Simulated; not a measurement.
**PF5: a ladder of functionals and wavefunction methods**

Aim: compute PF5 with functionals from several rungs and with coupled cluster. The yardstick is the atomisation energy at the CCSD(T) limit.

The runs use an electronic-structure code, Gaussian basis; functionals in def2-TZVPP, the program's frozen cores in correlated methods.

Plan: LDA (SPW92), PBE-D4, revPBE-D4, BLYP-D4, r2SCAN-D4, B97M-V, PBE0-D4, B3LYP-D4, r2SCANh-D4, r2SCAN0-D4, HSE06-D4, BHLYP-D4, CAM-B3LYP-D4, LC-ωPBE, ωB97X-V, ωB97M-V, B2PLYP, PBE-QIDH; CCSD(T)/def2-SVP; CCSD(T)/def2-TZVPP; MP2/def2-QZVPP; extrapolation to the limit; RPA on PBE.

**1. Structure used throughout**

An earlier PBE0-D4 in a triple-zeta def2 set relaxation fixed the geometry.

SMILES `FP(F)(F)(F)F`, 6 atoms, charge 0, spin multiplicity 1.

Atoms are counted from 1 here; the program's logs count them from 0.

Bond lengths: F1–P2 1.542 Å, P2–F3 1.542 Å, P2–F4 1.579 Å, P2–F5 1.542 Å, P2–F6 1.579 Å. Angles: F1–P2–F3 120.0°, F1–P2–F4 90.0°, F1–P2–F5 120.0°, F1–P2–F6 90.0°, F3–P2–F4 90.0°, F3–P2–F5 120.0°, F3–P2–F6 90.0°, F4–P2–F5 90.0°, F4–P2–F6 180.0°, F5–P2–F6 90.0°.

**2. LDA**

This LDA is Slater exchange with PW92 correlation.

in.yaml

```yaml
crystal:
  periodic: [false, false, false]
  atoms:
    - {symbol: F, position_ang: [-0.029724, -1.188604, 0.981755]}
    - {symbol: P, position_ang: [0.000004, 0.000004, -0.000001]}
    - {symbol: F, position_ang: [-1.313889, 0.531263, -0.607423]}
    - {symbol: F, position_ang: [0.153697, -1.003060, -1.209737]}
    - {symbol: F, position_ang: [1.343607, 0.657354, -0.374339]}
    - {symbol: F, position_ang: [-0.153695, 1.003053, 1.209746]}
basis:
  gaussian: {orbitals: def2-TZVPP}
hamiltonian: {xc: lda}
output: {orbitals: {seedname: orbitals}}
```

On the command line:

```console
$ dft run in.yaml --threads 4 --pin off --events-out ev --progress --plain --max-ram 10444MiB
```

After this run come: PBE-D4 (GGA); revPBE-D4 (GGA); BLYP-D4 (GGA); r2SCAN-D4 (meta-GGA); B97M-V (meta-GGA); B3LYP-D4 (hybrid); r2SCANh-D4 (hybrid); r2SCAN0-D4 (hybrid); HSE06-D4 (hybrid); BHLYP-D4 (hybrid); CAM-B3LYP-D4 (range-separated); LC-ωPBE (range-separated); ωB97X-V (range-separated); ωB97M-V (range-separated); B2PLYP (double hybrid); PBE-QIDH (double hybrid); CCSD(T) in def2-SVP; CCSD(T) in def2-TZVPP; MP2 in def2-QZVPP; RPA on PBE orbitals.

**Question.** What will the summary of the whole plan be? Wanted: atomisation energy, CCSD(T)/CBS; farthest beyond LDA; mean size of error, GGA; mean size of error, meta-GGA; mean size of error, hybrid; mean size of error, range-separated; mean size of error, double hybrid; gap, smallest and largest; T1 diagnostic.

**Answer**, as computed:

| quantity | value |
| --- | --- |
| atomisation energy, CCSD(T)/CBS | 2332.4 kJ/mol |
| functionals within 11.7 kJ/mol (0.5 %) | r2SCAN-D4, B97M-V, CAM-B3LYP-D4, ωB97X-V, ωB97M-V |
| farthest beyond LDA | BHLYP-D4 (-193.5 kJ/mol) |
| mean size of error, GGA | 46.9 kJ/mol |
| mean size of error, meta-GGA | 6.3 kJ/mol |
| mean size of error, hybrid | 84.6 kJ/mol |
| mean size of error, range-separated | 5.7 kJ/mol |
| mean size of error, double hybrid | 56.5 kJ/mol |
| gap, smallest and largest | 9.17 eV (LDA (SPW92)), 18.15 eV (LC-ωPBE) |
| T1 diagnostic | 0.0115 |
| triples share of the correlation energy | 2.9 % |

What this shows: LDA overbinds by 514.9 kJ/mol (22 %). PBE-D4 is off by +51.9 kJ/mol. Double hybrids carry the basis error of their MP2 part in triple zeta, and no dispersion term here, so their miss is partly the set-up's. The rungs range-separated, meta-GGA miss on average by less than the doubt on the reference (11.7 kJ/mol), so they tie; hybrid functionals have the largest mean beyond LDA (84.6 kJ/mol), BHLYP with half exact exchange included. Misses under about 11.7 kJ/mol are within the doubt on the reference itself, which lacks core-valence correlation, relativity and higher excitations. Hartree-Fock recovers 65 % of the binding; the rest is correlation. CCSD(T) in def2-SVP is off by -348.4 kJ/mol, more than most functionals: a good method in a small basis is no reference. Orbital gaps span 9.2 to 18.1 eV; exact exchange widens them.

**Sources of the measured values.**

Phosphorus pentafluoride is a trigonal bipyramidal molecule with two axial and three equatorial fluorine atoms; the values below are compiled ones for the gas. Gas electron diffraction gives P–F distances of $1.577\ \text{Å}$ for the axial bonds and $1.534\ \text{Å}$ for the equatorial bonds [6], a difference of $0.043\ \text{Å}$.

The vibrational fundamentals include $\nu_1 = 816\ \text{cm}^{-1}$ and $\nu_3 = 947\ \text{cm}^{-1}$ [1]. The average dipole polarizability in the ground state is $6.10 \times 10^{-24}\ \text{cm}^3$ [5]. Against a static calculation, vibrational averaging lengthens the diffraction distances slightly, anharmonicity lowers the stretching fundamentals by roughly 1%, and any vibrational part of the polarizability adds to the electronic part.

The $^{19}\text{F}$ NMR shift is $-72\ \text{ppm}$ relative to $\text{CFCl}_3$ [7]. Axial and equatorial fluorines exchange rapidly on the NMR timescale, so this shift is an average over both kinds of site.

For the standard enthalpy of formation of the gas from the elements, reference works give $-1594.4\ \text{kJ/mol}$ [4], $-1593\ \text{kJ/mol}$ [3] and an older value of $-1576.95\ \text{kJ/mol}$ [2]. The last is less negative than the first by $17.45\ \text{kJ/mol}$, which is close to the enthalpy difference between white and red phosphorus. The two figures may therefore refer to different forms of the element, and a calculated enthalpy should be compared with them only after the reference form has been matched.

Sources

[1] a printed reference work, on rotational constants, vibrational frequencies and rotation barriers of molecules
[2] a printed reference work, on standard thermochemical data of inorganic and organic substances
[3] a printed reference work, on group V pentafluorides as organic fluorinating agents
[4] a printed reference work, on standard thermochemical data of inorganic substances
[5] a printed reference work, on average electric dipole polarizabilities of molecules
[6] a printed reference work, on gas-phase molecular structures of inorganic molecules
[7] a printed reference work, on NMR chemical shifts and coupling constants of heteronuclei

Time and hardware: 22 of the runs behind this (inputs of 6 atoms) took 0.7 to 29 s of wall time each (median 2.3 s), on 4 threads of Arm Neoverse V2. Among them: BLYP-D4/def2-TZVPP single point, 1.1 s; LC-wPBE/def2-TZVPP single point, 1.4 s; BHLYP-D4/def2-TZVPP single point, 1.8 s; r2SCAN0-D4/def2-TZVPP single point, 2.9 s; wB97X-V/def2-TZVPP single point, 3.9 s; CCSD(T)/def2-TZVPP single point, 29 s. Each time covers all that its run computed. The hosts were shared, so the times are rough. The program was a development build.
